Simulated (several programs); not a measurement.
# Many methods on one cell: C (diamond)

Measured values to be reproduced:
- band gap: 5.47 eV (indirect gap; 300 K; a printed reference work on crystal structures and bandgaps of common solids)
- bulk modulus: 443 GPa (experimental row; a printed reference work on covalent crystals and cohesive energies of elements)
- volume: 5.672 Å³ an atom (from the lattice constants; cubic lattice parameter; 300 K; a printed reference work on main properties of intrinsic semiconductors)

C (diamond), relaxed with r2SCAN in the unnamed code, was computed with several methods. Space group Fd-3m (No. 227), cubic; a = 3.560 Å in the conventional setting, 5.64 Å³ an atom. C has 4 C at 1.54 Å. Calculated for a static, non-magnetic cell.

```yaml
crystal:
  lattice:
    - [0.00000, 1.78012, 1.78012]
    - [1.78012, 0.00000, 1.78012]
    - [1.78012, 1.78012, 0.00000]
  atoms:
    - { symbol: C, position: [0.00000, 0.00000, 0.00000] }
    - { symbol: C, position: [0.25000, 0.25000, 0.25000] }
```

Gaps and times are for a single point on this cell; volume and bulk modulus come from each method's own relaxation or energy curve at fixed shape. Times are rough, from shared hosts (Arm Neoverse V1; Intel Xeon Platinum 8259CL CPU @ 2.50GHz; NVIDIA H100 80GB HBM3), and each method has its own mesh and cell size. Gaps from k meshes are read at a limited set of points (mesh, symmetry points, PBE's band edges), so each method's own least gap may be somewhat smaller. Force fields have no electrons; where one was fitted to this phase, its volume and modulus reflect the fit. Minimal bases can be far off for gaps. Times of the plane-wave ladder aren't listed, since it ran on unlike processors and cards. GLLB-SC's gap includes the derivative discontinuity. G0W0 is at finite bands, cutoff and mesh. d marks a direct gap, i an indirect one (no mark: not told apart), a dash a value that wasn't computed or didn't pass its checks.

```csv
method,kind,gap (eV),own volume (Å³/atom),bulk modulus (GPa),atoms computed,processor time
PBEsol,semilocal,–,5.61,–,2,–
SiCGe.tersoff (LAMMPS),force field,–,5.67,426,2,–
SiC_Erhart-Albe.tersoff (LAMMPS),force field,–,5.67,446,2,–
BNC.tersoff (LAMMPS),force field,–,6.05,369,2,–
CH.rebo (LAMMPS),force field,–,5.67,442,2,–
light PBE (260 eV and a coarse mesh),light plane-wave,4.18 i,–,–,2,0.34 s
PBE,semilocal,4.15 i,5.69,432,2,–
LDA,semilocal,4.11 i,5.51,–,2,–
r2SCAN,semilocal,4.36 i,5.64,451,2,–
G0W0@LDA (140 eV screening cutoff),many-body,5.40,–,–,2,–
GLLB-SC (GPAW),model potential,5.37,–,–,2,–
non-self-consistent DFTB (CP2K),tight binding,6.92 d,–,–,2,–
PBE/single zeta (GPAW),small basis,5.78 i,–,–,2,–
PBE/SZV (CP2K),small basis,6.48 d,5.76,478,2,–
G0W0@PBE (260 eV screening cutoff),many-body,5.53,–,–,2,–
G0W0@PBE0 (180 eV screening cutoff),many-body,6.01,–,–,2,–
LC-ωPBE,hybrid,10.64 i,–,–,2,–
G0W0@HSE06 (180 eV screening cutoff),many-body,5.87,–,–,2,–
G0W0@r2SCAN (180 eV screening cutoff),many-body,5.60,–,–,2,–
PBE0,hybrid,6.05 i,–,–,2,–
PBE/DZVP (CP2K),small basis,4.28 i,5.71,432,2,–
HSE06,hybrid,5.30 i,5.57,–,2,–
r2SCAN0,hybrid,6.15 i,–,–,2,–
DDH-PBE0,hybrid,5.44 i,–,–,2,–
```

Against HSE06 (5.30 eV) and with closed or daggered gaps left aside, the nearest gap at the points sampled is that of GLLB-SC (GPAW) (+0.07 eV) and the farthest that of LC-ωPBE (+5.34 eV). HSE06 is only a yardstick of convenience: for gaps this wide it usually falls short of measured ones, so a larger value can be the better one.

Volumes against r2SCAN's: PBEsol -0.5 %, SiCGe.tersoff (LAMMPS) +0.5 %, SiC_Erhart-Albe.tersoff (LAMMPS) +0.5 %, BNC.tersoff (LAMMPS) +7.3 %, CH.rebo (LAMMPS) +0.5 %, PBE +1.0 %, LDA -2.4 %, PBE/SZV (CP2K) +2.1 %, PBE/DZVP (CP2K) +1.3 %, HSE06 -1.2 %.

Comparison with experiment:
- Band gap, measured 5.47 eV: light PBE (260 eV and a coarse mesh) -1.29 eV, PBE -1.32 eV, LDA -1.36 eV, r2SCAN -1.11 eV, G0W0@LDA (140 eV screening cutoff) -0.07 eV, GLLB-SC (GPAW) -0.10 eV, non-self-consistent DFTB (CP2K) +1.45 eV, PBE/single zeta (GPAW) +0.31 eV, PBE/SZV (CP2K) +1.01 eV, G0W0@PBE (260 eV screening cutoff) +0.06 eV, G0W0@PBE0 (180 eV screening cutoff) +0.54 eV, LC-ωPBE +5.17 eV, G0W0@HSE06 (180 eV screening cutoff) +0.40 eV, G0W0@r2SCAN (180 eV screening cutoff) +0.13 eV, PBE0 +0.58 eV, PBE/DZVP (CP2K) -1.19 eV, HSE06 -0.17 eV, r2SCAN0 +0.68 eV, DDH-PBE0 -0.03 eV.
- Bulk modulus, measured 443 GPa: SiCGe.tersoff (LAMMPS) -3.9 %, SiC_Erhart-Albe.tersoff (LAMMPS) +0.7 %, BNC.tersoff (LAMMPS) -16.6 %, CH.rebo (LAMMPS) -0.2 %, PBE -2.4 %, r2SCAN +1.7 %, PBE/SZV (CP2K) +7.8 %, PBE/DZVP (CP2K) -2.5 %.
- Volume, measured 5.672 Å³ an atom: PBEsol -1.1 %, SiCGe.tersoff (LAMMPS) -0.1 %, SiC_Erhart-Albe.tersoff (LAMMPS) -0.1 %, BNC.tersoff (LAMMPS) +6.7 %, CH.rebo (LAMMPS) -0.1 %, PBE +0.4 %, LDA -2.9 %, r2SCAN -0.6 %, PBE/SZV (CP2K) +1.5 %, PBE/DZVP (CP2K) +0.7 %, HSE06 -1.8 %.
The calculations are for a static lattice; samples hold vibrations, temperature and, in optical gaps, excitons. A measured value is shown where most reports agree with it, and only for the quantities listed.
